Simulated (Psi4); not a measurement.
# InCl (SMILES [Cl][In]) at DSD-PBEP86/def2-TZVPPD (core potential, density fitting for correlation)

What is the vertical ionisation energy of InCl at DSD-PBEP86/def2-TZVPPD (core potential, density fitting for correlation)? 

The calculation is run with Psi4 1.11.

2 further runs of the same task are left out: 2 set aside as unsound or not needed.

**Experimental background.**

These values, all taken from reference works, describe free InCl in the gas phase, not solid indium(I) chloride. In the ¹Σ ground state the bond length is 2.4012 Å [4]. Microwave spectroscopy gives Bₑ = 0.1090580 cm⁻¹ for ¹¹⁵In³⁵Cl in the X ¹Σ⁺ state [3], which corresponds to the same bond length. The harmonic wavenumber ωₑ of that state, from electronic band spectra, is 317.4 cm⁻¹ [3], to be compared with a computed harmonic value. In the excited A ³Π₀⁺ state the bond is shorter and stiffer: band spectra give rₑ = 2.333 Å, Bₑ = 0.1155 cm⁻¹ and ωₑ = 340.3 cm⁻¹ [3].

The dissociation energy D₀ of ¹¹⁵In³⁵Cl is given as 428 kJ/mol [1] and, from thermochemical data with spectroscopic evidence, as 4.44 eV [3], which is the same energy in other units. Another compilation gives 435 kJ/mol for the bond strength [2]. The difference of 7 kJ/mol is smaller than the effect of spin-orbit coupling, which lowers the separated atoms, chiefly indium, more than the molecule. A calculation that omits it overestimates the dissociation energy by roughly 20 kJ/mol (0.2 eV), before any other error.

The first ionisation energy is listed as 9.51 eV, a value that its source marks as less certain [6], while photoelectron spectroscopy gives a vertical value of 9.75 eV [3]. The latter is the one to set beside an energy difference computed at the geometry of the neutral molecule. In the ultraviolet, molecular absorption spectrometry uses a wavelength of 267.2 nm [5].

Microwave spectroscopy gives nuclear quadrupole coupling constants e²Qq of −657 MHz at indium and −13.7 MHz at chlorine [7]. A second compilation lists 657.48 MHz for ¹¹⁵In [8], which matches the microwave result in magnitude but not in sign, and is best read as a magnitude. The chlorine coupling is far weaker than in a free chlorine atom, as expected for a strongly ionic bond.

Sources

[1] a printed reference work, on Group 13 diatomic hydrides and halides
[2] a printed reference work, on melting points, boiling points and bond dissociation energies
[3] a printed reference work, on spectroscopic constants of diatomic indium halides
[4] a printed reference work, on bond properties of heteronuclear diatomic molecules
[5] a printed reference work, on molecular absorption spectrometry of diatomic metal halides
[6] a printed reference work, on gas-phase ionization energies and ion thermochemistry of chlorine compounds
[7] a printed reference work, on nuclear quadrupole coupling in group III compounds
[8] a printed reference work, on nuclear quadrupole resonance data for metal compounds

This is context; the session makes no direct comparison.

## Step 1: The structure to begin with

InCl: 2 atoms, total charge 0, spin state singlet. As SMILES, `[Cl][In]`. The shape is that of a PBE0-D4/def2-TZVP optimisation.

Bond lengths: Cl1–In2 2.414 Å.

## Step 2: A single-point energy at DSD-PBEP86/def2-TZVPPD (core potential, density fitting for correlation)

job.dat

```
memory 2.2 GB

molecule m {
  0 1
  Cl
  In 1 r2

  r2 = 2.41352
  symmetry c1
}

set {
  basis                def2-TZVPPD
  reference            rks
  puream               true
  e_convergence        1e-09
  d_convergence        1e-08
  scf_type             pk
  dft_radial_points    99
  dft_spherical_points 590
  num_frozen_docc      9
}

e_tot, wfn = energy('dsd-pbep86', return_wfn=True)
```

Launch:

```sh
$ psi4 job.dat job.out -n 1
```

job.out:

```text
[...]
    !!!  WARNING: ECP capability is in beta. Please check occupations closely.  !!!
[...]
  Running in c1 symmetry.
[...]
  Nuclear repulsion =   78.274165620831809
[...]
  Multiplicity = 1
[...]
  Nalpha       = 19
  Nbeta        = 19
[...]
    Number of basis functions: 107
[...]
   @RKS iter   1:  -649.41865841398715   -9.73488e-01   4.75556e-03 DIIS/ADIIS
[...]
   @RKS iter  11:  -649.52174229772788   -1.25056e-12   1.59948e-09 DIIS
[...]
    Orbital Energies [Eh]
    ---------------------
    Doubly Occupied:
       1A   -103.623188     2A    -10.128112     3A     -7.691667
       4A     -7.690588     5A     -7.690588     6A     -5.151949
       7A     -3.458976     8A     -3.458976     9A     -3.452709
      10A     -0.972904    11A     -0.951357    12A     -0.951357
      13A     -0.945561    14A     -0.945561    15A     -0.912360
      16A     -0.466874    17A     -0.383558    18A     -0.383558
      19A     -0.318135
[...]
  @RKS Final Energy:  -649.52174229772788
   => Energetics <=
    Nuclear Repulsion Energy =             78.2741656208318091
    One-Electron Energy =               -1127.3602959608490437
    Two-Electron Energy =                 412.4317823731959152
    DFT Exchange-Correlation Energy =     -12.8673943309066150
    Empirical Dispersion Energy =           0.0000000000000000
    VV10 Nonlocal Energy =                  0.0000000000000000
    Total Energy =                       -649.5217422977278829
[...]
 Multipole Moments:
 ------------------------------------------------------------------------------------
     Multipole            Electronic (a.u.)      Nuclear  (a.u.)        Total (a.u.)
 ------------------------------------------------------------------------------------
 L = 1.  Multiply by 2.5417464519 to convert [e a0] to [Debye]
 Dipole X            :         -0.0000000            0.0000000           -0.0000000
 Dipole Y            :          0.0000000            0.0000000            0.0000000
 Dipole Z            :         38.5065239          -37.0969316            1.4095923
 Magnitude           :                                                    1.4095923
[...]
```

It took 9.3 s on 1 thread of Intel Xeon Platinum 8259CL at 2.50GHz (Skylake/Cascade Lake), shared host; peak memory 0.76 GiB.

## Step 3: The doublet cation

run.py

```python
import numpy as np
from ase.calculators.psi4 import Psi4
from ase import Atoms

atoms = Atoms(['Cl', 'In'], positions=[
    [0.000000, 0.000000, -0.013930],
    [0.000000, 0.000000, 2.399590],
])
calc = Psi4(atoms=atoms, method='dsd-pbep86', basis='def2-TZVPPD', memory='2200MB', num_threads=1, charge=1, multiplicity=2, label='clin', reference='uks')
calc.psi4.set_options({'puream': True, 'e_convergence': 1e-09, 'd_convergence': 1e-08, 'scf_type': 'pk', 'dft_radial_points': 99, 'dft_spherical_points': 590, 'num_frozen_docc': 9, 'maxiter': 100})
atoms.calc = calc

print(f'energy: {atoms.get_potential_energy():.6f} eV')
```

Launch:

```sh
$ python run.py
```

clin.dat:

```text
[...]
    !!!  WARNING: ECP capability is in beta. Please check occupations closely.  !!!
[...]
  Running in c1 symmetry.
[...]
  Nuclear repulsion =   78.274165620831809
[...]
  Multiplicity = 2
[...]
  Nalpha       = 19
  Nbeta        = 18
[...]
    Number of basis functions: 107
[...]
   @UKS iter   1:  -649.11682223190871   -6.71652e-01   3.81600e-03 DIIS/ADIIS
[...]
   @UKS iter  13:  -649.18946192635735   -1.36424e-11   9.59496e-09 DIIS
[...]
   @S^2 Observed:                7.801812097E-01
[...]
    Orbital Energies [Eh]
    ---------------------
    Alpha Occupied:
       1A   -103.895267     2A    -10.396761     3A     -7.970224
       4A     -7.956699     5A     -7.956699     6A     -5.433155
       7A     -3.739350     8A     -3.739350     9A     -3.734909
      10A     -1.250071    11A     -1.230594    12A     -1.230594
      13A     -1.226785    14A     -1.226785    15A     -1.184625
      16A     -0.735049    17A     -0.626669    18A     -0.626669
      19A     -0.598596
    Alpha Virtual:
      20A     -0.233123    21A     -0.233123    22A     -0.157800
      23A     -0.104532    24A     -0.062015    25A     -0.062012
[...]
  @UKS Final Energy:  -649.18946192635735
   => Energetics <=
    Nuclear Repulsion Energy =             78.2741656208318091
    One-Electron Energy =               -1117.2011556551651665
    Two-Electron Energy =                 402.5230209680011058
    DFT Exchange-Correlation Energy =     -12.7854928600251689
    Empirical Dispersion Energy =           0.0000000000000000
    VV10 Nonlocal Energy =                  0.0000000000000000
    Total Energy =                       -649.1894619263574668
[...]
 Multipole Moments:
 ------------------------------------------------------------------------------------
     Multipole            Electronic (a.u.)      Nuclear  (a.u.)        Total (a.u.)
 ------------------------------------------------------------------------------------
 L = 1.  Multiply by 2.5417464519 to convert [e a0] to [Debye]
 Dipole X            :         -0.0000002            0.0000000           -0.0000002
 Dipole Y            :         -0.0000002            0.0000000           -0.0000002
 Dipole Z            :         38.4483043          -37.0969316            1.3513727
 Magnitude           :                                                    1.3513727
[...]
```

The script printed:

```text
energy: -17671.194798 eV
```

Wall time 14 s (1 thread of Intel Xeon Platinum 8259CL at 2.50GHz (Skylake/Cascade Lake), shared host); peak memory 0.77 GiB.

## Step 4: Outcome

Level: DSD-PBEP86/def2-TZVPPD (core potential, density fitting for correlation), 9 core orbitals frozen.

| quantity | value |
| --- | --- |
| singlet InCl: total energy | -649.75749 Eh |
| singlet InCl: HOMO energy (SCF part's orbitals) | -8.66 eV |
| singlet InCl: LUMO energy (SCF part's orbitals) | -0.50 eV |
| singlet InCl: HOMO–LUMO gap (SCF part's orbitals) | 8.16 eV |
| doublet cation: total energy | -649.40444 Eh |
| doublet cation: HOMO energy (SCF part's orbitals) (highest over α and β) | -16.29 eV |
| doublet cation: LUMO energy (SCF part's orbitals) (lowest over α and β) | -9.44 eV |
| doublet cation: ⟨S²⟩ | 0.780 |
| vertical ionisation energy (to the doublet cation) | 9.607 eV |

**Reading.** Removing an electron at fixed nuclei costs 9.61 eV (222 kcal/mol). −ε(HOMO) before ionisation, 8.66 eV, is 0.95 eV below this ionisation energy.
